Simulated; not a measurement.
# doublet H2Se+: levels of theory compared

We compute a comparison of 6 runs (U-r2SCAN/STO-3G, U-wB97X/STO-3G, UPBE/STO-3G, UPBE0/STO-3G, RPA@PBE/STO-3G, FCI/STO-3G) of doublet H2Se+. 

Program for the calculation: unnamed code.

37 further runs of the same task are left out: 3 that didn't finish, 34 set aside as unsound or not needed.

**Experimental background.**

All values here are for gaseous H₂Se and are taken from reference works.

Infrared spectroscopy gives the three fundamentals of the ground state, X ¹A₁: the symmetric stretch ν₁ at 2344.5 cm⁻¹, the bend ν₂ at 1034.2 cm⁻¹ and the antisymmetric stretch ν₃ at 2357.8 cm⁻¹ [1]. The two stretches are thus only 13.3 cm⁻¹ apart. These are observed transitions, not harmonic wavenumbers. Anharmonicity places the stretches roughly 90 cm⁻¹, and the bend roughly 20 cm⁻¹, below the harmonic values that a static calculation yields.

Infrared and microwave spectroscopy together give the ground-state rotational constants A₀ = 8.1703 cm⁻¹, B₀ = 7.7272 cm⁻¹ and C₀ = 3.9013 cm⁻¹ [1]. They are averaged over the zero-point vibration, which makes C₀ slightly smaller than the constant of the equilibrium geometry. The same techniques give a ground-state H–Se–H angle of 91° [1].

Other compiled structural data agree closely with this angle, at 91.0° [3] and 90.6° [5]. The Se–H bond length is listed as 1.46 Å [3] and as 1.47 Å [4]; the longer figure is an old one, and the usual length is 1.46 Å. The compiled angles and lengths describe the geometry well enough for a general check, but they are not a fine test of a calculated structure.

Ultraviolet absorption shows a diffuse A–X band with its maximum at 1970 Å [1], or about 6.3 eV. This is the position of greatest absorption, not the origin of the electronic transition. Rydberg series in the ultraviolet converge to a first ionisation potential of 9.881 eV [1]. Another compiled value for the first ionisation energy is 9.892 ± 0.005 eV [2], higher by 0.011 eV, or about twice the quoted uncertainty.

For the electric dipole moment, a compiled value of 0.4 D [3] is old and coarse. It is well below the usual value of about 0.63 D and is a poor reference for a calculated moment.

Sources

[1] a printed reference work, on molecular constants of electronic states of triatomic hydrides
[2] a printed reference work, on ionisation energies of gas-phase atoms and small molecules
[3] a printed reference work, on dipole moments and bond data of small molecules
[4] a printed reference work, on XH stretching frequencies of simple hydrides
[5] a printed reference work, on bond lengths and angles of gas-phase molecules

This is context; the session makes no direct comparison.

### 1 The molecule

H2Se+ has 3 atoms, charge +1, and is taken as a doublet. As SMILES of the parent species, `[SeH2]`. The shape is that of a PBE0-D4/def2-TZVP optimisation. That shape belongs to the parent species and isn't relaxed for this state.

Bond lengths: Se1–H2 1.467 Å, Se1–H3 1.467 Å. Angles: H2–Se1–H3 91.2°.

### 2 The energy at U-r2SCAN/STO-3G (run 1)

File job.yaml:

```yaml
basis:
  gaussian:
    orbitals: STO-3G
crystal:
  periodic: [false, false, false]
  atoms:
    - symbol: Se
      position_ang: [0.560660, -0.274700, 0.280190]
    - symbol: H
      position_ang: [0.045430, 1.091880, 0.143880]
    - symbol: H
      position_ang: [-0.606090, -0.817190, -0.424060]
total_charge: 1
magnetization:
  spin_polarized: true
  initial_magnetization: 1
hamiltonian:
  xc: r2scan
accuracy: high
```

On the command line:

```bash
$ dft run job.yaml --threads 1 --pin off --max-ram 3480MiB --events-out events.jsonl --progress --plain --runs-dir runs
```

The program printed:

```text
Warning: RAYON_NUM_THREADS=1 ignored (pool sized by the plan → 1); use --threads N
Functional definition: r2SCAN
  name "r2SCAN"
  parameter k0 = 0.174
  parameter k1 = 0.065
  parameter a1 = 4.9479
  exchange = r2scan_x(k0 = k0, k1 = k1, a1 = a1)
  correlation = r2scan_c
236 factors; integrals over basis functions are off by at most 1.7e-8 eV
mean field evaluation 1: about -64649.5748 eV, gradient 2.2e0 eV
mean field evaluation 2: about -64649.6139 eV, gradient 1.4e0 eV
mean field evaluation 4: about -64649.6348 eV, gradient 6.3e-2 eV
mean field evaluation 8: about -64649.6060 eV, gradient 1.0e-3 eV
mean field evaluation 16: about -64649.6060 eV, gradient 4.4e-9 eV
mean field -64649.60597417 eV, -2375.8291984740 hartree, gradient 4.4e-9 eV, S^2 0.753038; 0 other end points of the search recorded, 0 dependent functions left out
reference -64649.60597477 eV, -2375.8291984959 hartree; 18, 17 occupied and 2, 3 virtual orbitals, 236 factors
Total energy: -64649.60597477 eV, -2375.8291984959 hartree
```

Run time: 3.6 s. Hardware: 1 thread of Arm Neoverse V1, shared host; peak memory 0.17 GiB.

### 3 The energy at U-wB97X/STO-3G (run 2)

File molecule.yaml:

```yaml
crystal:
  periodic: [false, false, false]
  atoms:
    - {symbol: Se, position_ang: [0.560660, -0.274700, 0.280190]}
    - {symbol: H, position_ang: [0.045430, 1.091880, 0.143880]}
    - {symbol: H, position_ang: [-0.606090, -0.817190, -0.424060]}
basis:
  gaussian: {orbitals: STO-3G}
accuracy: high
hamiltonian: {xc: {name: wB97X}}
magnetization: {spin_polarized: true, initial_magnetization: 1}
total_charge: 1
```

On the command line:

```bash
$ dft run molecule.yaml --threads 1 --pin off --max-ram 3480MiB --events-out events.jsonl --progress --plain --runs-dir runs
```

The program printed (excerpt; [...] marks lines left out):

```text
Warning: RAYON_NUM_THREADS=1 ignored (pool sized by the plan → 1); use --threads N
Functional definition: wB97X
  name "wB97X"
[...]
      + exact_x_lr(omega)
[...]
      + integral(e_c_pw_opposite_spin*poly(b97_u_opposite, 1, cos1, cos2, cos3, cos4))
236 factors; integrals over basis functions are off by at most 1.7e-8 eV
75 factors; integrals over basis functions are off by at most 1.3e-9 eV
[...]
mean field -64649.15778886 eV, -2375.8127279674 hartree, gradient 3.9e-8 eV, S^2 0.752213; 0 other end points of the search recorded, 0 dependent functions left out
reference -64649.15778767 eV, -2375.8127279238 hartree; 18, 17 occupied and 2, 3 virtual orbitals, 236 factors
Total energy: -64649.15778767 eV, -2375.8127279238 hartree
```

It took 6 s on 1 thread of Arm Neoverse V1, shared host; peak memory 0.29 GiB.

Run 3 isn't shown in full; the table further down has it.

### 4 A single-point energy at UPBE0/STO-3G (run 4)

File molecule.yaml:

```yaml
basis:
  gaussian: {orbitals: STO-3G}
crystal:
  periodic: [false, false, false]
  atoms:
    - {symbol: Se, position_ang: [0.560660, -0.274700, 0.280190]}
    - {symbol: H, position_ang: [0.045430, 1.091880, 0.143880]}
    - {symbol: H, position_ang: [-0.606090, -0.817190, -0.424060]}
total_charge: 1
magnetization: {spin_polarized: true, initial_magnetization: 1}
hamiltonian: {xc: {name: PBE0}}
accuracy: high
```

On the command line:

```bash
$ dft run molecule.yaml --threads 1 --pin off --max-ram 3480MiB --events-out events.jsonl --progress --plain --runs-dir runs
```

The program printed:

```text
Warning: RAYON_NUM_THREADS=1 ignored (pool sized by the plan → 1); use --threads N
Functional definition: PBE0
  name "PBE0"
  parameter a = 0.25
  parameter kappa = 0.804
  parameter beta = 0.06672455060314922
  exchange = (1 - a)*pbe_x(kappa = kappa, mu = beta*pi^2/3) + a*exact_x
  correlation = pbe_c(beta = beta)
236 factors; integrals over basis functions are off by at most 1.7e-8 eV
mean field evaluation 1: about -64641.4089 eV, gradient 3.0e0 eV
mean field evaluation 2: about -64641.4840 eV, gradient 1.5e0 eV
mean field evaluation 4: about -64641.5075 eV, gradient 1.9e-1 eV
mean field evaluation 8: about -64641.4963 eV, gradient 2.8e-3 eV
mean field evaluation 16: about -64641.4963 eV, gradient 4.1e-9 eV
mean field -64641.49629282 eV, -2375.5311731814 hartree, gradient 4.1e-9 eV, S^2 0.752125; 0 other end points of the search recorded, 0 dependent functions left out
reference -64641.49629399 eV, -2375.5311732243 hartree; 18, 17 occupied and 2, 3 virtual orbitals, 236 factors
Total energy: -64641.49629399 eV, -2375.5311732243 hartree
```

Run time: 1.3 s. Hardware: 1 thread of Arm Neoverse V1, shared host; peak memory 0.1 GiB.

Run 5 isn't shown in full; the table further down has it.

### 5 A single-point energy at FCI/STO-3G (run 6)

File job.yaml:

```yaml
crystal:
  periodic: [false, false, false]
  atoms:
    - {symbol: Se, position_ang: [0.560660, -0.274700, 0.280190]}
    - {symbol: H, position_ang: [0.045430, 1.091880, 0.143880]}
    - {symbol: H, position_ang: [-0.606090, -0.817190, -0.424060]}
basis:
  gaussian:
    orbitals: STO-3G
total_charge: 1
magnetization:
  spin_polarized: true
  initial_magnetization: 1
correlation:
  method: fci
  frozen_orbitals: {H: 0, Se: 9}
accuracy: high
```

On the command line:

```bash
$ dft run job.yaml --threads 1 --pin off --max-ram 3480MiB --events-out events.jsonl --progress --plain --runs-dir runs
```

The program printed:

```text
Warning: RAYON_NUM_THREADS=1 ignored (pool sized by the plan → 1); use --threads N
Functional definition: HF
  name "HF"
  exchange = exact_x
  correlation = 0
236 factors; integrals over basis functions are off by at most 1.7e-8 eV
mean field evaluation 1: about -64611.3195 eV, gradient 4.3e0 eV
mean field evaluation 2: about -64611.3302 eV, gradient 4.4e0 eV
mean field evaluation 4: about -64611.5268 eV, gradient 4.7e-1 eV
mean field evaluation 8: about -64611.5336 eV, gradient 4.5e-7 eV
mean field -64611.53358664 eV, -2374.4300640386 hartree, gradient 3.6e-8 eV, S^2 0.758384; 0 other end points of the search recorded, 0 dependent functions left out
mean field evaluation 16: about -64611.4884 eV, gradient 1.1e-1 eV
9 core orbitals not correlated: weight in the atoms' cores, before any rotation towards them, 1.000 or more for the frozen orbitals, at most 0.000 for the correlated occupied ones
reference -64611.48842070 eV, -2374.4284042209 hartree; 9, 8 occupied and 2, 3 virtual orbitals, 236 factors
state -64612.60854401 eV, -2374.4695679932 hartree
Total energy: -64612.60854401 eV, -2374.4695679932 hartree
```

Run time: 0.5 s. Hardware: 1 thread of Arm Neoverse V1, shared host.

### 6 Overview of the runs

```csv
run,level,frozen core orbitals,energy (Eh),⟨S²⟩,wall time
1,U-r2SCAN/STO-3G,–,-2375.829198,0.753,3.6 s
2,U-wB97X/STO-3G,–,-2375.812728,0.752,6 s
3,UPBE/STO-3G,–,-2375.321561,0.752,1.1 s
4,UPBE0/STO-3G,–,-2375.531173,0.752,1.3 s
5,RPA@PBE/STO-3G,9,-2374.493402,0.752,1.2 s
6,FCI/STO-3G,9,-2374.469568,–,0.5 s
```

### 7 What came out

| quantity | value |
| --- | --- |
| run 6: total energy | -2374.46957 Eh |
| run 6: correlation energy (9 core orbitals frozen) | -41.2 mEh |

Totals of different functionals can't be ranked against each other. In runs 1, 2, 3, 4, 5, 6 the basis is minimal, so the values are rough. All runs together took 14 s, the longest 6 s.
